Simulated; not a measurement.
# CdS (wurtzite): the structure under pressure, part 4 of 4

The task, for CdS (wurtzite): follow the structure under pressure; the runs are relaxing cell and atoms and phonons.

DFT PBEsol, scalar-relativistic, plane waves, PAW. Earlier steps stand in the parts before.

## Step 8: Zone-centre phonons at 2 GPa

It takes the final geometry of step 4.

input.yaml

```yaml
crystal:
  lattice:
    - [4.081709393, 0.0, 0.0]
    - [-2.0408546965, 3.5348640252, 0.0]
    - [0.0, 0.0, 6.6437411061]
  atoms:
    - { symbol: Cd, position: [0.3333333333, 0.6666666667, 0.0003007793] }
    - { symbol: Cd, position: [0.6666666667, 0.3333333333, 0.5003007793] }
    - { symbol: S, position: [0.3333333333, 0.6666666667, 0.3766992207] }
    - { symbol: S, position: [0.6666666667, 0.3333333333, 0.8766992207] }
scf:
  occupations: { method: fixed }
output: {}
hamiltonian:
  xc: pbesol
basis:
  ecutwfc: 500
kpoints:
  mp_grid: { grid: [9, 9, 6] }
phonons:
  method: dfpt
  dielectric: false
  eigenvectors: false
```

Started as:

```
$ dft run input.yaml --threads 4 --pin off --max-ram 10240MiB --backend cpu --events-out ev --progress --plain --runs-dir out
```

What it wrote, cut to the lines that bear on the results:

```text
Warning: RAYON_NUM_THREADS=4 ignored (pool sized by the plan → 4); use --threads N
[...]
Pseudopotentials: kind: paw
Pseudopotential: Cd, paw, valence charge 20, recommended cutoff 420 eV (normal), Cd.paw
Pseudopotential: S, paw, valence charge 6, recommended cutoff 420 eV (normal), S.paw
Functional definition: PBEsol
[...]
Crystal: 4 atoms, lattice volume = 95.858 Å³
[...]
  ASR residual: 5.775e-5 → 0.000e0 eV/Å²; symmetrization residual: 1.605e-5 eV/Å²
  ASR residual per site (eV/Å²): 5.77e-5 5.77e-5 1.67e-5 1.67e-5
  Γ frequencies (cm⁻¹): 0.00 0.00 0.00 37.77 37.77 136.36 242.24 249.49 249.49 263.27 263.27 308.53
  non-analytic LO–TO correction: not included (Born effective charges unavailable; polar crystals: no LO–TO splitting at Γ)
```

Run time: 76 s. Hardware: 4 threads of Arm Neoverse V1, shared host; peak memory 1.7 GiB.

Optical levels at the zone centre, without the three acoustic modes (i: imaginary):

```csv
cm⁻¹,THz,modes
38,1.13,2
136,4.09,1
242,7.26,1
249,7.48,2
263,7.89,2
309,9.25,1
```

## Step 9: Summary of results

This closing draws on all 4 parts.

| step | volume (Å³/atom) | pressure (GPa) | energy above the lowest (meV/atom) | gap on the mesh (eV) | time |
| --- | --- | --- | --- | --- | --- |
| 2 | 24.71 | 0.0 | 0.0 | 1.09 | 26 s |
| 3 | 24.32 | 1.0 | 1.2 | 1.13 | 20 s |
| 4 | 23.96 | 2.0 | 4.5 | 1.16 | 24 s |
| 5 | 23.33 | 4.0 | 16.3 | 1.21 | 30 s |

```
                                          quantity                                                                       value
                              relaxed cell, step 2  a = 4.124 Å, b = 4.124 Å, c = 6.710 Å, α = 90.00°, β = 90.00°, γ = 120.00°
optical modes at Γ (without the LO field) (step 6)                                                              42 to 295 cm⁻¹
optical modes at Γ (without the LO field) (step 7)                                                              40 to 302 cm⁻¹
optical modes at Γ (without the LO field) (step 8)                                                              38 to 309 cm⁻¹
```

In words: From 0 to 4 GPa the volume falls by 5.6 %, and the gap on the mesh goes from 1.09 eV to 1.21 eV. The space group stays P6_3mc, which the runs' symmetry holds. All optical modes at Γ (step 6) are real, so no distortion that keeps the cell lowers the energy to second order; that says nothing of other wave vectors. These are transverse frequencies: in a polar insulator the field of longitudinal modes, left out here, lifts some of them. All optical modes at Γ (step 7) are real. All optical modes at Γ (step 8) are real. A measured lattice constant a of CdS is 4.1354 Å (300 K; a printed reference work, data compilation); the calculated 4.124 Å misses it by -0.3 %. Against the measured lattice constant c of CdS, 6.712 Å (300 K; a printed reference work, data compilation), the calculated 6.710 Å is off by 0.0 %. That is the cell relaxed with PBEsol, without thermal expansion or zero-point motion.

The gaps are Kohn-Sham values of a semilocal functional, not quasiparticle or optical gaps. Such gaps usually fall short of the measured ones.
